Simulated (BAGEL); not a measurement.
**HF/STO-3G (density fitting with qzvpp-jkfit) run of NaBr (SMILES [Na][Br])**

What is the energy change on altering one bond length of NaBr at HF/STO-3G (density fitting with qzvpp-jkfit)? 

The calculation is run with BAGEL 1.2.2.

1 further run of the same task is left out (set aside as unsound or not needed).

**Experimental background.**

The values below are compiled figures from reference works for the free diatomic molecule, not for the rock-salt crystal. They serve as a general guide rather than as fine tests of a calculation.

The equilibrium bond length is $250.2\ \mathrm{pm}$ for $\mathrm{Na^{79}Br}$ [3]; a rounded value of $2.50\ \text{Å}$ is also given [2].

The electric dipole moment is listed as $9.09\ \mathrm{D}$ [2], as $9.12\ \mathrm{D}$ [4] and, for $\mathrm{Na^{79}Br}$, as $30.44 \times 10^{-30}\ \mathrm{C\,m}$ [3]. All three correspond to about $9.1\ \mathrm{D}$.

For the stretching vibration, the harmonic frequency is given as $302\ \mathrm{cm^{-1}}$ [6]. The value of $298.5\ \mathrm{cm^{-1}}$ for $\mathrm{Na^{79}Br}$ [3] is listed as a fundamental but is most likely a harmonic frequency too. Anharmonicity places the true fundamental roughly 2 to 3 $\mathrm{cm^{-1}}$ below the harmonic frequency, so both values are best compared with a calculated harmonic frequency.

The dissociation energy $D_e$ of $\mathrm{Na^{79}Br}$ to neutral atoms is $360\ \mathrm{kJ\,mol^{-1}}$ [3]. An experimental bond energy of $88.5\ \mathrm{kcal\,mol^{-1}}$ [5] is higher by about $10\ \mathrm{kJ\,mol^{-1}}$. Two corrections matter in a comparison with theory. Zero-point motion makes the energy measured from the lowest vibrational level about $2\ \mathrm{kJ\,mol^{-1}}$ smaller than $D_e$. Spin-orbit splitting in the free bromine atom lowers the dissociation limit, so that a calculation without it overestimates the dissociation energy by about $15\ \mathrm{kJ\,mol^{-1}}$.

The electron affinity of the molecule is $0.788 \pm 0.01\ \mathrm{eV}$ [1]. The nuclear quadrupole coupling constant of $^{79}\mathrm{Br}$ has a magnitude of about $58\ \mathrm{MHz}$ [7], a rounded older value.

Sources

[1] a printed reference work, on electron affinities of molecules and radicals
[2] a printed reference work, on thermodynamic properties and molecular dipole moments tables
[3] a printed reference work, on ionic bonding in gas-phase alkali halide molecules
[4] a printed reference work, on molecular shape, bond polarity and dipole moments
[5] a printed reference work, on polar covalence and bond energies of gaseous halides
[6] a printed reference work, on vibrational frequencies versus valence and coordination number
[7] a printed reference work, on nuclear quadrupole coupling in diatomic halides

This is context; the session makes no direct comparison.

### 1 Starting point

The species is NaBr (2 atoms), meant as a singlet with charge 0. SMILES: `[Na][Br]`. Geometry: relaxed at PBE0-D4/def2-TZVP.

Bond lengths: Na1–Br2 2.507 Å.

### 2 A single-point energy at HF/STO-3G (density fitting with qzvpp-jkfit)

File job.json:

```json
{ "bagel": [

{
  "title": "molecule",
  "basis": "sto-3g",
  "df_basis": "qzvpp-jkfit",
  "angstrom": "true",
  "geometry": [
    { "atom": "Na", "xyz": [    1.067110,   -0.379380,    0.537360 ] },
    { "atom": "Br", "xyz": [   -1.067110,    0.379380,   -0.537360 ] }
  ]
},
{ "title": "hf" },
{ "title": "print", "file": "orbitals.molden", "orbitals": "true" }

]}
```

On the command line:

```console
$ BAGEL_NUM_THREADS=1 BAGEL job.json > job.out
```

The log of the run:

```text
* using 1 threads per process

  ===============================================================
  ===============================================================

  *** Geometry ***

  { "atom" : "Na", "xyz" : [      2.016546,     -0.716924,      1.015463 ] },
  { "atom" : "Br", "xyz" : [     -2.016546,      0.716924,     -1.015463 ] },

  Number of auxiliary basis functions:      378

  Since a DF basis is specified, we compute 2- and 3-index integrals:
    o Being stored without compression. Storage requirement is 0.002 GB

  Number of basis functions:       27
  Number of electrons      :       46

    * METHOD: MOLECULE                             0.09

  *** RHF ***

  === Nuclear Repulsion ===
    81.2619592605

      * DIIS with orbital gradients will be used.

  === RHF iteration (sto-3g) ===
      0      -2704.55754822          0.01001825           0.02
      1      -2704.57868850          0.00272082           0.02
      2      -2704.57959922          0.00042339           0.01
      3      -2704.57967355          0.00004717           0.01
      4      -2704.57967448          0.00000517           0.01
      5      -2704.57967450          0.00000070           0.01
      6      -2704.57967450          0.00000006           0.02
      7      -2704.57967450          0.00000001           0.01
    * SCF iteration converged.

    * Permanent dipole moment:
           (   -3.360175,     1.194613,    -1.692069) a.u.

    * METHOD: HF                                   0.20

    * METHOD: PRINT                                0.00

  ===============================================================
```

It took 0.55 s on 1 thread of Arm Neoverse V2, shared host; peak memory 0.14 GiB.

### 3 The distorted shape, same level

File job.json:

```json
{ "bagel": [

{
  "title": "molecule",
  "basis": "sto-3g",
  "df_basis": "qzvpp-jkfit",
  "angstrom": true,
  "geometry": [
    { "atom": "Na", "xyz": [    1.387256,   -0.493199,    0.698575 ] },
    { "atom": "Br", "xyz": [   -1.067110,    0.379380,   -0.537360 ] }
  ]
},
{ "title": "hf", "charge": 0 },
{ "title": "print", "file": "orbitals.molden", "orbitals": true }

]}
```

On the command line:

```console
$ BAGEL_NUM_THREADS=1 BAGEL job.json > job.out
```

The log of the run:

```text
* using 1 threads per process

  ===============================================================
  ===============================================================

  *** Geometry ***

  { "atom" : "Na", "xyz" : [      2.621534,     -0.932011,      1.320115 ] },
  { "atom" : "Br", "xyz" : [     -2.016546,      0.716924,     -1.015463 ] },

  Number of auxiliary basis functions:      378

  Since a DF basis is specified, we compute 2- and 3-index integrals:
    o Being stored without compression. Storage requirement is 0.002 GB

  Number of basis functions:       27
  Number of electrons      :       46

    * METHOD: MOLECULE                             0.09

  *** RHF ***

  === Nuclear Repulsion ===
    70.6621914213

      * DIIS with orbital gradients will be used.

  === RHF iteration (sto-3g) ===
      0      -2704.51831426          0.01047271           0.02
      1      -2704.53896783          0.00274767           0.02
      2      -2704.54015343          0.00052848           0.02
      3      -2704.54030267          0.00005598           0.02
      4      -2704.54030414          0.00000687           0.02
      5      -2704.54030418          0.00000077           0.02
      6      -2704.54030418          0.00000006           0.02
      7      -2704.54030418          0.00000001           0.01
      8      -2704.54030418          0.00000000           0.01
    * SCF iteration converged.

    * Permanent dipole moment:
           (   -4.090962,     1.454424,    -2.060069) a.u.

    * METHOD: HF                                   0.22

    * METHOD: PRINT                                0.00

  ===============================================================
```

It took 0.56 s on 1 thread of Arm Neoverse V2, shared host; peak memory 0.14 GiB.

### 4 Summary of results

At HF/STO-3G (density fitting with qzvpp-jkfit):

```
                                                           quantity           value
                                          first shape: total energy  -2704.57967 Eh
                                         first shape: dipole moment         10.03 D
                                           first shape: HOMO energy        -3.94 eV
                                           first shape: LUMO energy        10.41 eV
                                         first shape: HOMO–LUMO gap        14.36 eV
                                      distorted shape: total energy  -2704.54030 Eh
                                     distorted shape: dipole moment         12.21 D
                                       distorted shape: HOMO energy        -3.00 eV
                                       distorted shape: LUMO energy         9.23 eV
                                     distorted shape: HOMO–LUMO gap        12.23 eV
energy change with the Na1–Br2 bond stretched from 2.507 to 2.883 Å        1.071 eV
```

**Reading.** With the Na1–Br2 bond stretched from 2.507 to 2.883 Å the energy rises by 1.07 eV (103 kJ/mol). The first shape isn't relaxed at this level, so the change isn't measured from a minimum. The minimal basis adds a large error of its own.
